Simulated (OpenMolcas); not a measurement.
# One shape, several levels: singlet SiH+

Wanted: a comparison of 6 runs (B3LYP/cc-pVDZ, PBE0/cc-pVDZ, MP2/cc-pVDZ, ACPF/cc-pVDZ, CISD/cc-pVDZ, CCSD(T)/cc-pVDZ) of singlet SiH+. 

Program for the calculation: OpenMolcas 26.06.

1 further run of the same task is left out (set aside as unsound or not needed).

**What is known from experiment.**

Silylidyne, SiH: measured properties of the free radical

All values refer to the gas-phase diatomic molecule and, apart from the plasma measurement, describe its ground state. All are taken from reference works.

Electronic spectroscopy gives the rotational constant of the X ²Π state, B_e = 7.500 cm⁻¹ [5]. For ²⁸SiH this constant corresponds to the compiled bond lengths, which are 1.520 Å [2] and 1.521 Å [3].

For the vibration, molecular spectroscopy gives a harmonic wavenumber ω_e of 2045 cm⁻¹ for ²⁸SiH [4], while another compilation has 2041.8 cm⁻¹ [2]. Both are harmonic constants, so they compare directly with a calculated harmonic frequency and not with an anharmonic fundamental.

Laser-induced fluorescence detects the radical in silane or disilane plasmas, where it is excited from X ²Π to A ²Δ at 413 nm [6]. This corresponds to a photon energy of about 3.0 eV.

The compiled dissociation energy D₀ is 3.06 eV [4]. It is counted from the lowest vibrational level, so a well depth calculated without zero-point energy should be larger by roughly 0.13 eV, which far exceeds the last digit quoted.

Compiled thermochemical data give an enthalpy of formation from the elements of 376.6 ± 8.4 kJ/mol at 298 K [1]. That uncertainty, nearly 0.1 eV, limits how closely the value can test a calculated energy.

Sources

[1] a printed reference work, on enthalpies of formation of free radicals
[2] a printed reference work, on ab initio calculations of small molecule properties
[3] a printed reference work, on bond force constants and lengths of diatomic molecules
[4] a printed reference work, on spectroscopic constants of diatomic molecules
[5] a printed reference work, on spectroscopic constants of diatomic molecules
[6] a printed reference work, on laser-induced fluorescence detection of plasma species

The runs below aren't set against these values.

### Step 1. The structure to begin with

SiH+: 2 atoms, total charge +1, spin state singlet. As SMILES of the parent species, `[SiH]`. Geometry: relaxed at PBE0-D4/def2-TZVP. That shape belongs to the parent species and isn't relaxed for this state.

Bond lengths: Si1–H2 1.532 Å.

### Step 2. A single-point energy at B3LYP/cc-pVDZ (run 1)

Input file run.input:

```
>>> EXPORT MOLCAS_PRINT=2

&GATEWAY
 BASLIB=$CurrDir
 COORD
 2
 angstrom
 Si       0.000000       0.000000      -0.007580
 H        0.000000       0.000000       1.524140
 BASIS=cc-pVDZ
 GROUP=NoSym

&SEWARD
 GRIDINPUT
 Grid=UltraFine
 End of Grid

&SCF
 CHARGE=1
 KSDFT=B3LYP
 THRESHOLDS=1e-10 1e-07 1e-07 1e-05
 PRORBITALS=1 1
```

The basis set cc-pVDZ is read from a file made from the Basis Set Exchange's data (not shown).

Command:

```sh
export MOLCAS_MEM=1860
pymolcas run.input > run.log
```

Standard output:

```text
--- Start Module: gateway ---
[...]
--- Stop Module: gateway /rc=_RC_ALL_IS_WELL_ ---
--- Start Module: seward ---
[...]
      Basis functions           23
--- Stop Module: seward /rc=_RC_ALL_IS_WELL_ ---
--- Start Module: scf ---
[...]
       Convergence after  12 Iterations
[...]
::    Total KS-DFT energy                            -289.7120008292
[...]
      Total spin, S                                     0.0000000000
[...]
      Total electronic charge=   14.000000
      Total            charge=    1.000000
[...]
      Dipole Moment (debye):
      Origin of the operator (angstrom)=    0.0000    0.0000    0.0457
                   X=  2.0863E-15               Y= -1.3105E-15               Z=  4.4421E-01           Total=  4.4421E-01
      Center of Charge (angstrom)
[...]
--- Stop Module: scf /rc=_RC_ALL_IS_WELL_ ---
[...]
```

Run time: 3.6 s. Hardware: 1 thread of Arm Neoverse V1, shared host; peak memory 0.37 GiB.

### Step 3. A single-point energy at PBE0/cc-pVDZ (run 2)

Input file run.input:

```
* HSi Kohn-Sham DFT

&GATEWAY
 BasLib
 $CurrDir
 Coord
 2
 angstrom
 Si       0.000000       0.000000      -0.007580
 H        0.000000       0.000000       1.524140
 Basis
 cc-pVDZ
 Group
 NoSym

&SEWARD
 GridInput
 Grid=UltraFine
 End of Grid

&SCF
 Charge
 1
 KSDFT
 PBE0
 Thresholds
 1e-10 1e-07 1e-07 1e-05
 PrOrbitals
 1 1
```

The basis set cc-pVDZ is read from a file made from the Basis Set Exchange's data (not shown).

Command:

```sh
export MOLCAS_MEM=1860
pymolcas run.input > run.log
```

Standard output:

```text
--- Start Module: gateway ---
[...]
--- Stop Module: gateway /rc=_RC_ALL_IS_WELL_ ---
--- Start Module: seward ---
[...]
      Basis functions           23
--- Stop Module: seward /rc=_RC_ALL_IS_WELL_ ---
--- Start Module: scf ---
[...]
       Convergence after  12 Iterations
[...]
::    Total KS-DFT energy                            -289.5618590334
[...]
      Total spin, S                                     0.0000000000
[...]
      Total electronic charge=   14.000000
      Total            charge=    1.000000
[...]
      Dipole Moment (debye):
      Origin of the operator (angstrom)=    0.0000    0.0000    0.0457
                   X=  9.8324E-16               Y=  1.7926E-15               Z=  5.1096E-01           Total=  5.1096E-01
      Center of Charge (angstrom)
[...]
--- Stop Module: scf /rc=_RC_ALL_IS_WELL_ ---
[...]
```

It took 3.6 s on 1 thread of Arm Neoverse V1, shared host; peak memory 0.37 GiB.

Runs 3 to 5 aren't shown in full; the table further down has their settings and results.

### Step 4. A single-point energy at CCSD(T)/cc-pVDZ (run 6)

Input file run.input:

```
&GATEWAY
BasLib=$CurrDir
Coord
2
angstrom
Si       0.000000       0.000000      -0.007580
H        0.000000       0.000000       1.524140
Basis=cc-pVDZ
Group=NoSym
&SEWARD
&SCF
Charge=1
Thresholds=1e-10 1e-07 1e-07 1e-05
PrOrbitals=1 1
&RASSCF
FileOrb=$Project.ScfOrb
Spin=1
Nactel=0 0 0
Inactive=7
Ras2=0
OutOrbitals=Canonical
OrbListing=Nothing
&MOTRA
JobIph
Frozen=5
&CCSDT
CCT
Triples=2
Iterations=80
Accuracy=1e-08
Extrapolation=5 4
```

The basis set cc-pVDZ is read from a file made from the Basis Set Exchange's data (not shown).

Command:

```sh
export MOLCAS_MEM=1860
pymolcas run.input > run.log
```

Standard output:

```text
--- Start Module: gateway ---
[...]
--- Stop Module: gateway /rc=_RC_ALL_IS_WELL_ ---
[...]
      Basis functions           23
[...]
       Convergence after  11 Iterations
[...]
::    Total SCF energy                               -289.1543125000
[...]
      Total spin, S                                     0.0000000000
[...]
      Number of active orbitals                  0
[...]
      Spin quantum number                      0.0
[...]
      Active orbitals                            0
[...]
      Number of CSFs                             1
[...]
      Number of root(s) required                 1
[...]
      Convergence after  4 iterations
[...]
      Natural orbitals and occupation numbers for root  1
      ************************************************************************************************************************
      *                                                    Final results                                                     *
      ************************************************************************************************************************
[...]
::    RASSCF root number  1 Total energy:   -289.15431250
[...]
      Total electronic charge=   14.000000
      Total            charge=    1.000000
[...]
      Dipole Moment (debye):
      Origin of the operator (angstrom)=    0.0000    0.0000    0.0457
                   X=  3.7947E-16               Y=  1.1147E-15               Z=  5.5937E-01           Total=  5.5937E-01
      Center of Charge (angstrom)
[...]
--- Start Module: motra ---
[...]
      *** WARNING: Default frozen orbitals is overwritten by user input.
      *** Default values:   2
[...]
--- Stop Module: motra /rc=_RC_ALL_IS_WELL_ ---
--- Start Module: ccsdt ---
[...]
      Convergence after                    12  Iterations
      Total energy (diff) :    -289.23623860       0.00000000
[...]
 METHOD                       : CCSD+T(CCSD)+<T3(1)WT1> = CCSD(T)
[...]
       CCSD     =      -289.2362385985673
[...]
--- Stop Module: ccsdt /rc=_RC_ALL_IS_WELL_ ---
[...]
```

Run time: 2.2 s. Hardware: 1 thread of Arm Neoverse V1, shared host; peak memory 0.37 GiB.

### Step 5. Overview of the runs

```tsv
run	level	integration grid	frozen core orbitals	energy (Eh)	HOMO energy (eV)	LUMO energy (eV)	HOMO–LUMO gap (eV)	wall time
1	B3LYP/cc-pVDZ	UltraFine	–	-289.712001	-15.21	-10.80	4.41	3.6 s
2	PBE0/cc-pVDZ	UltraFine	–	-289.561859	-15.38	-10.56	4.83	3.6 s
3	MP2/cc-pVDZ	–	5	-289.212261	-17.96	-6.97	10.99	1.9 s
4	ACPF/cc-pVDZ	–	5	-289.237186	-17.96	-6.97	10.99	1.8 s
5	CISD/cc-pVDZ	–	5	-289.234126	-17.96	-6.97	10.99	1.8 s
6	CCSD(T)/cc-pVDZ	–	5	-289.237350	-17.96	-6.97	10.99	2.2 s
```

### Step 6. What came out

| quantity | value |
| --- | --- |
| run 6: total energy | -289.23735 Eh |
| run 6: HOMO energy (Hartree–Fock orbitals) | -17.96 eV |
| run 6: LUMO energy (Hartree–Fock orbitals) | -6.97 eV |
| run 6: HOMO–LUMO gap (Hartree–Fock orbitals) | 10.99 eV |
| run 6: correlation energy (5 core orbitals frozen) | -83.0 mEh |
| run 6: (T) correction | -1.11 mEh |

What this shows: Totals of different functionals can't be ranked against each other. All runs together took 15 s, the longest 3.6 s.
